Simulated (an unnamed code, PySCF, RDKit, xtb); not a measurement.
# C3H3: a search for the lowest isomer

Only the formula C3H3 is given (odd number of electrons). Aim: find the structure of lowest free energy at 400 K, then its properties.

The funnel: GFN2-xTB relaxations, single points with a density functional, relaxations at PBE0-D3(BJ)/def2-SVP, harmonic vibrations, and a last energy at a higher level. All values are calculated.

6 further runs of the same task are left out: 6 set aside as unsound or not needed.

### Step 1. Possible bonding patterns

A program enumerates the bonding patterns with one Lewis structure each (two rings at most, one unusual centre or charged pair), with their diastereomers. O–O, O–halogen and N–halogen bonds and N–N–N chains are not drawn. That gives 6 candidates.

```csv
label,SMILES,spin
c355,[C]=C[CH2],doublet
c498,[C]1=CC1,doublet
c634,[CH]1C=C1,doublet
c930,C#C[CH2],doublet
c992,[C]#CC,doublet
c999,[CH]C=[CH],doublet
```

Candidates are built by distance geometry, with a force field where one applies, in up to four conformers (letters a to d). 16 starts with atoms placed at random are added, to find patterns that the rules miss.

### Step 2. Search with GFN2-xTB

All 28 starts are relaxed the same way. One of them, c108 (atoms placed at random), in full:

The input, start.xyz:

```xyz
6
c108
C      1.407660    -0.026380    -1.427890
C      0.488920    -0.686840     0.760290
C      0.041900     0.331920    -0.088060
H     -0.109880     0.214620    -1.209460
H      0.321160    -0.036110     1.803000
H      0.737090     1.539760     0.290280
```

Run with:

```console
$ xtb start.xyz --gfn 2 --opt --uhf 1
```

Log, cut to the lines that bear on the results:

```text
* xtb version 6.7.1
[...]
          :  # basis functions                  15          :
[...]
          :  # electrons                        15          :
[...]
          :  Hamiltonian                  GFN2-xTB          :
[...]
          :  net charge                          0          :
          :  unpaired electrons                  1          :
[...]
   *** convergence criteria satisfied after 18 iterations ***
[...]
   *** GEOMETRY OPTIMIZATION CONVERGED AFTER 37 ITERATIONS ***
[...]
   *** convergence criteria satisfied after 3 iterations ***
[...]
         ::                     SUMMARY                     ::
         :::::::::::::::::::::::::::::::::::::::::::::::::::::
         :: total energy              -7.738427515795 Eh    ::
         :: gradient norm              0.000584100294 Eh/a0 ::
         :: HOMO-LUMO gap              4.032360316550 eV    ::
         ::.................................................::
         :: SCC energy                -7.889354022705 Eh    ::
         :: -> isotropic ES           -0.000636728038 Eh    ::
         :: -> anisotropic ES          0.001601131290 Eh    ::
         :: -> anisotropic XC          0.007176943230 Eh    ::
         :: -> dispersion             -0.001902454413 Eh    ::
         :: repulsion energy           0.150926506910 Eh    ::
         :: add. restraining           0.000000000000 Eh    ::
         :: total charge              -0.000000000000 e     ::
         :::::::::::::::::::::::::::::::::::::::::::::::::::::
[...]
         8        1.0000           -0.3561587              -9.6916 (HOMO)
         9                         -0.2079722              -5.6592 (LUMO)
[...]
     #   Z          covCN         q      C6AA      α(0)
     1   6          1.959    -0.078    33.199     9.305
     2   6          2.876    -0.022    28.549     8.759
     3   6          3.797    -0.020    20.928     6.514
     4   1          0.925     0.032     2.555     2.499
     5   1          0.927     0.055     2.260     2.351
     6   1          0.925     0.032     2.555     2.499
[...]
     #   Z sym  total        # sym  WBO       # sym  WBO       # sym  WBO
 ---------------------------------------------------------------------------
     1   6      3.285 --     2      2.138     3      1.119
     2   6      3.926 --     1      2.138     5      0.966     3      0.793
     3   6      3.882 --     1      1.119     4      0.978     6      0.978
                             2      0.793
     4   1      0.999 --     3      0.978
     5   1      0.997 --     2      0.966
     6   1      0.999 --     3      0.978
 ---------------------------------------------------------------------------
[...]
molecular dipole:
                 x           y           z       tot (Debye)
 q only:       -0.211       0.086       0.146
   full:       -0.443       0.150       0.352       1.489
molecular quadrupole (traceless):
[...]
          | TOTAL ENERGY               -7.738427515795 Eh   |
          | GRADIENT NORM               0.000584100294 Eh/α |
          | HOMO-LUMO GAP               4.032360316550 eV   |
           -------------------------------------------------
[...]
```

### Step 3. The minima found

28 of the 28 relaxations converged; 22 ended on a minimum already found. 6 distinct structures remain:

```csv
label,start,SMILES after,spin,energy (kcal/mol)
c149,random and drawn,C#C[CH2],doublet,0.0
c992a,drawn and random,[C]#CC,doublet,30.4
c181,random and drawn,[CH]1C=C1,doublet,33.1
c498a,drawn and random,[C]1=CC1,doublet,40.6
c355a,drawn and random,[C]=C[CH2],doublet,56.1
c376,random,[CH]C=[CH],doublet,80.9
```

GFN2-xTB has no spin polarisation, so it can't rank spin states and is rough for open shells.

### Step 4. Screening with a density functional

A choice of the minima (the low ones first, few conformers of a pattern, up to a cap) and the lowest that fell apart get a single point at r2SCAN-D4/def2-SVP on the tight-binding geometry, and one at HF/STO-3G for comparison. The first, c149:

The input, input.yaml:

```yaml
crystal:
  periodic: [false, false, false]
  atoms:
    - symbol: C
      position_ang: [0.824154, -0.003556, 0.372616]
    - symbol: C
      position_ang: [1.205307, -0.198554, 1.514245]
    - symbol: C
      position_ang: [0.400576, 0.211931, -0.892991]
    - symbol: H
      position_ang: [1.533914, -0.366603, 2.495467]
    - symbol: H
      position_ang: [-0.012044, -0.590770, -1.476918]
    - symbol: H
      position_ang: [0.470413, 1.188982, -1.335840]
basis:
  gaussian:
    orbitals: def2-SVP
magnetization:
  spin_polarized: true
  initial_magnetization: 1
hamiltonian:
  xc: {name: r2SCAN}
  dispersion: d4
output: {orbitals: {seedname: orbitals}}
scf:
  lower_state_search: "off"
```

Run with:

```console
$ dft run input.yaml --threads 1 --pin off --max-ram 2610MiB --events-out events.jsonl --progress --plain --runs-dir runs
```

Log, cut to the lines that bear on the results:

```text
Warning: RAYON_NUM_THREADS=1 ignored (pool sized by the plan → 1); use --threads N
Functional definition: r2SCAN
  name "r2SCAN"
[...]
648 factors; their error is unknown
[...]
mean field -3152.19231807 eV, -115.8409310563 hartree, gradient 3.9e-6 eV, S^2 0.782895; 0 other end points of the search recorded, 0 dependent functions left out
reference -3152.19232577 eV, -115.8409313394 hartree; 11, 10 occupied and 46, 47 virtual orbitals, 648 factors
Total energy: -3152.20907012 eV, -115.8415466828 hartree
Checks for a lower state left out: stability, starts, cluster_reference, orbital_swaps, neighbouring_geometries, increment
```

Wall time 1.6 s (1 thread of Arm Neoverse V2, shared host).

Relative energies in kcal/mol, each column from its lowest structure that stays in one piece:

| label | SMILES | spin | GFN2-xTB | HF/STO-3G | r2SCAN-D4/def2-SVP |
| --- | --- | --- | --- | --- | --- |
| c149 | C#C[CH2] | doublet | 0.0 | 0.0 | 0.0 |
| c181 | [CH]1C=C1 | doublet | 33.1 | 39.7 | 28.9 |
| c498a | [C]1=CC1 | doublet | 40.6 | 46.1 | 39.5 |
| c992a | [C]#CC | doublet | 30.4 | 24.2 | 43.4 |

### Step 5. Relaxing the best candidates

3 candidates are relaxed at PBE0-D3(BJ)/def2-SVP (chosen among the lowest in one piece). The first, c149:

The input, input.yaml:

```yaml
crystal:
  periodic: [false, false, false]
  atoms:
    - {symbol: C, position_ang: [0.824154, -0.003556, 0.372616]}
    - {symbol: C, position_ang: [1.205307, -0.198554, 1.514245]}
    - {symbol: C, position_ang: [0.400576, 0.211931, -0.892991]}
    - {symbol: H, position_ang: [1.533914, -0.366603, 2.495467]}
    - {symbol: H, position_ang: [-0.012044, -0.590770, -1.476918]}
    - {symbol: H, position_ang: [0.470413, 1.188982, -1.335840]}
basis:
  gaussian: {orbitals: def2-SVP}
magnetization: {spin_polarized: true, initial_magnetization: 1}
hamiltonian: {xc: pbe0, dispersion: d3bj}
relax: {f_tol: 0.003}
```

Run with:

```console
$ dft run input.yaml --threads 1 --pin off --max-ram 2610MiB --events-out events.jsonl --progress --plain --runs-dir runs
```

Log, cut to the lines that bear on the results:

```text
Warning: RAYON_NUM_THREADS=1 ignored (pool sized by the plan → 1); use --threads N
[...]
Functional definition: PBE0
  name "PBE0"
[...]
658 factors; integrals over basis functions are off by at most 3.5e-4 eV
[...]
mean field -3150.20261081 eV, -115.7678106634 hartree, gradient 8.5e-5 eV, S^2 0.778298; 0 other end points of the search recorded, 0 dependent functions left out
[...]
reference -3150.20262986 eV, -115.7678113633 hartree; 11, 10 occupied and 46, 47 virtual orbitals, 658 factors
relax step   1: F+E_penalty+E_count = -3150.26871162 eV  Δ(F+E_penalty+E_count) = +0.000e0 eV  max|allowed force component| = 1.039e0 eV/Å  Δτ_max = 0.0000 Å  (29 SCF iters, accepted)
[...]
relax step   5: F+E_penalty+E_count = -3150.31262906 eV  Δ(F+E_penalty+E_count) = -9.263e-5 eV  max|allowed force component| = 4.815e-3 eV/Å  Δτ_max = 0.0012 Å  (30 SCF iters, accepted)
[...]
658 factors; integrals over basis functions are off by at most 3.7e-4 eV
[...]
mean field -3150.24697857 eV, -115.7694411485 hartree, gradient 1.9e-5 eV, S^2 0.780449; 1 other end points of the search recorded, 0 dependent functions left out
[...]
reference -3150.24699775 eV, -115.7694418532 hartree; 11, 10 occupied and 46, 47 virtual orbitals, 658 factors
Total energy: -3150.31264875 eV, -115.7718544828 hartree
Atom 0 at     0.825324    -0.004851     0.376948 Å, force    -0.000211     0.001183    -0.000310 eV/Å
Atom 1 at     1.210788    -0.201458     1.530359 Å, force     0.000773    -0.000078     0.000142 eV/Å
Atom 2 at     0.396436     0.213988    -0.906068 Å, force    -0.000122    -0.001204     0.000374 eV/Å
Atom 3 at     1.547367    -0.372876     2.535837 Å, force    -0.000492    -0.000093    -0.000232 eV/Å
Atom 4 at    -0.023845    -0.600076    -1.502273 Å, force    -0.000446    -0.001058    -0.000501 eV/Å
Atom 5 at     0.466250     1.206702    -1.358224 Å, force     0.000497     0.001250     0.000526 eV/Å
Dipole moment:    -0.005477     0.002854    -0.016680 e Å
```

Wall time 11 s (1 thread of Arm Neoverse V2, shared host).

Energy change by step (eV): 0.0000, -0.0422, -0.0189, -0.0438, -0.0439, -0.0439.

After the run. Bond lengths: C1–C2 1.232 Å, C1–C3 1.370 Å, C2–H4 1.074 Å, C3–H5 1.093 Å, C3–H6 1.093 Å. Angles: C2–C1–C3 180.0°, C1–C2–H4 180.0°, C1–C3–H5 120.8°, C1–C3–H6 120.8°, H5–C3–H6 118.4°.

### Step 6. The relaxed candidates

```
label     spin  r2SCAN-D4/def2-SVP (kcal/mol)  PBE0-D3(BJ)/def2-SVP, relaxed (kcal/mol)   time
 c149  doublet                            0.0                                       0.0   11 s
 c181  doublet                           28.9                                      25.9  9.6 s
c498a  doublet                           39.5                                      37.7   11 s
```

c149: Bond lengths: C1–C2 1.232 Å, C1–C3 1.370 Å, C2–H4 1.074 Å, C3–H5 1.093 Å, C3–H6 1.093 Å. Angles: C2–C1–C3 180.0°, C1–C2–H4 180.0°, C1–C3–H5 120.8°, C1–C3–H6 120.8°, H5–C3–H6 118.4°.

c181: Bond lengths: C1–C2 1.458 Å, C1–C3 1.458 Å, C2–C3 1.315 Å, C1–H4 1.101 Å, C3–H5 1.088 Å, C2–H6 1.088 Å. Angles: C1–C2–C3 63.2°, C2–C1–C3 53.6°, C1–C3–C2 63.2°, C1–C2–H6 148.2°, C3–C2–H6 148.6°, C2–C1–H4 129.5°, C3–C1–H4 129.5°, C1–C3–H5 148.2°, C2–C3–H5 148.6°.

c498a: Bond lengths: C1–C2 1.284 Å, C1–C3 1.480 Å, C2–C3 1.580 Å, C2–H4 1.084 Å, C3–H5 1.101 Å, C3–H6 1.101 Å. Angles: C1–C2–C3 61.2°, C2–C1–C3 69.3°, C1–C3–C2 49.5°, C1–C2–H4 159.2°, C3–C2–H4 139.6°, C1–C3–H5 120.5°, C1–C3–H6 120.5°, C2–C3–H5 118.7°, C2–C3–H6 118.6°, H5–C3–H6 114.0°.

### Step 7. Harmonic analysis of the finalists

The lowest few in one piece go on as finalists. Harmonic vibrations at PBE0-D3(BJ)/def2-SVP test each finalist and give the zero-point energy and the thermal terms. The first, c149:

The input, input.yaml:

```yaml
basis:
  gaussian:
    orbitals: def2-SVP
crystal:
  periodic: [false, false, false]
  atoms:
    - symbol: C
      position_ang: [0.825324, -0.004851, 0.376948]
    - symbol: C
      position_ang: [1.210788, -0.201458, 1.530359]
    - symbol: C
      position_ang: [0.396436, 0.213988, -0.906068]
    - symbol: H
      position_ang: [1.547367, -0.372876, 2.535837]
    - symbol: H
      position_ang: [-0.023845, -0.600076, -1.502273]
    - symbol: H
      position_ang: [0.466250, 1.206702, -1.358224]
magnetization:
  spin_polarized: true
  initial_magnetization: 1
hamiltonian:
  xc: {name: PBE0}
  dispersion: d3bj
scf:
  lower_state_search: "off"
phonons: {}
```

Run with:

```console
$ dft run input.yaml --threads 1 --pin off --max-ram 2610MiB --events-out events.jsonl --progress --plain --runs-dir runs
```

Log, cut to the lines that bear on the results:

```text
Warning: RAYON_NUM_THREADS=1 ignored (pool sized by the plan → 1); use --threads N
Functional definition: PBE0
  name "PBE0"
[...]
660 factors; integrals over basis functions are off by at most 2.3e-4 eV
[...]
mean field -3150.24697862 eV, -115.7694411502 hartree, gradient 5.7e-6 eV, S^2 0.780450; 0 other end points of the search recorded, 0 dependent functions left out
[...]
reference -3150.24699780 eV, -115.7694418550 hartree; 11, 10 occupied and 46, 47 virtual orbitals, 660 factors
[...]
660 factors; integrals over basis functions are off by at most 2.3e-4 eV
mean field -3150.24692447 eV, -115.7694391601 hartree, gradient 1.2e-6 eV, S^2 0.780316; 0 other end points of the search recorded, 0 dependent functions left out
[...]
reference -3150.24694364 eV, -115.7694398649 hartree; 11, 10 occupied and 46, 47 virtual orbitals, 660 factors
[...]
660 factors; integrals over basis functions are off by at most 2.3e-4 eV
[...]
reference -3150.24697315 eV, -115.7694409492 hartree; 11, 10 occupied and 46, 47 virtual orbitals, 660 factors
Total energy: -3150.31264879 eV, -115.7718544845 hartree
Atom 0 at     0.825324    -0.004851     0.376948 Å, force    -0.000204     0.001184    -0.000299 eV/Å
Atom 1 at     1.210788    -0.201458     1.530359 Å, force     0.000761    -0.000074     0.000109 eV/Å
Atom 2 at     0.396436     0.213988    -0.906068 Å, force    -0.000128    -0.001192     0.000359 eV/Å
Atom 3 at     1.547367    -0.372876     2.535837 Å, force    -0.000484    -0.000096    -0.000209 eV/Å
Atom 4 at    -0.023845    -0.600076    -1.502273 Å, force    -0.000442    -0.001053    -0.000497 eV/Å
Atom 5 at     0.466250     1.206702    -1.358224 Å, force     0.000497     0.001231     0.000536 eV/Å
Dipole moment:    -0.005477     0.002854    -0.016679 e Å
Vibrations: 356.82 417.67 503.20 661.81 677.73 1003.92 1105.39 1430.24 2024.15 3168.06 3276.29 3480.82 cm⁻¹, zero-point energy 1.122436 eV
Checks for a lower state left out: stability, starts, cluster_reference, orbital_swaps, neighbouring_geometries, increment
```

It took 35 s on 1 thread of Arm Neoverse V2, shared host.

### Step 8. Zero-point energy and free-energy terms

At 400 K and 1 atm, ideal gas, rigid rotor and harmonic oscillator:

```
label     SMILES     spin  point group  lowest mode (cm⁻¹)  zero-point (kcal/mol)  G − E (kcal/mol)
 c149   C#C[CH2]  doublet          C2v                 357                   25.9               4.5
 c181  [CH]1C=C1  doublet           Cs                 624                   27.0               5.3
c498a   [C]1=CC1  doublet           Cs                 652                   27.5               5.8
```

### Step 9. The final energy

Each finalist gets a single point at CCSD(T)/def2-TZVP.

c149, CCSD(T)/def2-TZVP:

The input, input.yaml:

```yaml
crystal:
  periodic: [false, false, false]
  atoms:
    - {symbol: C, position_ang: [0.825324, -0.004851, 0.376948]}
    - {symbol: C, position_ang: [1.210788, -0.201458, 1.530359]}
    - {symbol: C, position_ang: [0.396436, 0.213988, -0.906068]}
    - {symbol: H, position_ang: [1.547367, -0.372876, 2.535837]}
    - {symbol: H, position_ang: [-0.023845, -0.600076, -1.502273]}
    - {symbol: H, position_ang: [0.466250, 1.206702, -1.358224]}
basis:
  gaussian:
    orbitals: def2-TZVP
magnetization:
  spin_polarized: true
  initial_magnetization: 1
correlation:
  method: ccsd_t
  frozen_orbitals: {H: 0, C: 1}
scf:
  omitted_lower_state_checks: [cluster_reference]
```

Run with:

```console
$ dft run input.yaml --threads 1 --pin off --max-ram 2610MiB --events-out events.jsonl --progress --plain --runs-dir runs
```

Log, cut to the lines that bear on the results:

```text
Warning: RAYON_NUM_THREADS=1 ignored (pool sized by the plan → 1); use --threads N
Functional definition: HF
  name "HF"
[...]
738 factors; integrals over basis functions are off by at most 1.1e-3 eV
[...]
mean field -3137.33457750 eV, -115.2949191614 hartree, gradient 1.4e-6 eV, S^2 0.983323; 0 other end points of the search recorded, 0 dependent functions left out
3 core orbitals not correlated: weight in the atoms' cores, before any rotation towards them, 1.000 or more for the frozen orbitals, at most 0.000 for the correlated occupied ones
reference -3137.33457750 eV, -115.2949191614 hartree; 8, 7 occupied and 100, 101 virtual orbitals, 738 factors
second order -11.34313427 eV of doubles, -0.00000000 eV of singles
cycle   1  -11.74651681 eV  change   -4.0e-1 eV  update   1.0e-1
[...]
cycle  13  -12.39657556 eV  change   -2.2e-6 eV  update   6.6e-6
perturbative correction -0.60353224 eV, -0.0221794007 hartree
Total energy: -3150.33468530 eV, -115.7726643113 hartree
Checks for a lower state left out: cluster_reference
```

It took 26 s on 1 thread of Arm Neoverse V2, shared host; peak memory 0.93 GiB.

### Step 10. c181 at CCSD(T)/def2-TZVP

The input, input.yaml:

```yaml
crystal:
  periodic: [false, false, false]
  atoms:
    - {symbol: C, position_ang: [0.001311, -0.845897, 0.030630]}
    - {symbol: C, position_ang: [-1.339867, -0.275503, 0.011419]}
    - {symbol: C, position_ang: [-0.716282, -0.286608, 1.169301]}
    - {symbol: H, position_ang: [0.920634, -0.490676, -0.461031]}
    - {symbol: H, position_ang: [-0.728086, -0.058560, 2.232905]}
    - {symbol: H, position_ang: [-2.232459, -0.031907, -0.560703]}
basis:
  gaussian:
    orbitals: def2-TZVP
magnetization:
  spin_polarized: true
  initial_magnetization: 1
correlation:
  method: ccsd_t
  frozen_orbitals: {H: 0, C: 1}
scf:
  omitted_lower_state_checks: [cluster_reference]
```

Run with:

```console
$ dft run input.yaml --threads 1 --pin off --max-ram 2610MiB --events-out events.jsonl --progress --plain --runs-dir runs
```

Log, cut to the lines that bear on the results:

```text
Warning: RAYON_NUM_THREADS=1 ignored (pool sized by the plan → 1); use --threads N
Functional definition: HF
  name "HF"
[...]
742 factors; integrals over basis functions are off by at most 1.2e-3 eV
[...]
mean field -3135.74000872 eV, -115.2363198395 hartree, gradient 5.1e-6 eV, S^2 0.761537; 2 other end points of the search recorded, 0 dependent functions left out
3 core orbitals not correlated: weight in the atoms' cores, before any rotation towards them, 1.000 or more for the frozen orbitals, at most 0.000 for the correlated occupied ones
reference -3135.74000872 eV, -115.2363198395 hartree; 8, 7 occupied and 100, 101 virtual orbitals, 742 factors
second order -12.00251862 eV of doubles, -0.00000000 eV of singles
cycle   1  -12.21345718 eV  change   -2.1e-1 eV  update   7.6e-2
[...]
cycle  10  -12.61874217 eV  change    1.4e-6 eV  update   8.9e-6
perturbative correction -0.61986584 eV, -0.0227796494 hartree
Total energy: -3148.97861672 eV, -115.7228297103 hartree
Checks for a lower state left out: cluster_reference
```

Wall time 24 s (1 thread of Arm Neoverse V2, shared host); peak memory 0.93 GiB.

### Step 11. The ranking

Energies in kcal/mol from c149; G adds the thermal terms to the CCSD(T)/def2-TZVP energy. The columns left of the relaxed level are at the tight-binding geometries.

```csv
label,SMILES,spin,GFN2-xTB,HF/STO-3G,r2SCAN-D4/def2-SVP,PBE0-D3(BJ)/def2-SVP,HF/def2-TZVP,MP2/def2-TZVP,CCSD(T)/def2-TZVP,G,share at equilibrium,T1
c149,C#C[CH2],doublet,0.0,0.0,0.0,0.0,0.0,0.0,0.0,0.0,100.0 %,0.037
c181,[CH]1C=C1,doublet,33.1,39.7,28.9,25.9,36.8,21.6,31.3,32.0,< 0.1 %,0.013
c498a,[C]1=CC1,doublet,40.6,46.1,39.5,37.7,48.5,36.8,39.9,41.2,< 0.1 %,0.039
```

Lowest found: c149, `C#C[CH2]`, a doublet of point group C2v. Bond lengths: C1–C2 1.232 Å, C1–C3 1.370 Å, C2–H4 1.074 Å, C3–H5 1.093 Å, C3–H6 1.093 Å. Angles: C2–C1–C3 180.0°, C1–C2–H4 180.0°, C1–C3–H5 120.8°, C1–C3–H6 120.8°, H5–C3–H6 118.4°.

```xyz
6

C     0.8253   -0.0049    0.3769
C     1.2108   -0.2015    1.5304
C     0.3964    0.2140   -0.9061
H     1.5474   -0.3729    2.5358
H    -0.0238   -0.6001   -1.5023
H     0.4662    1.2067   -1.3582
```

(Continued in part 2 of 2.)
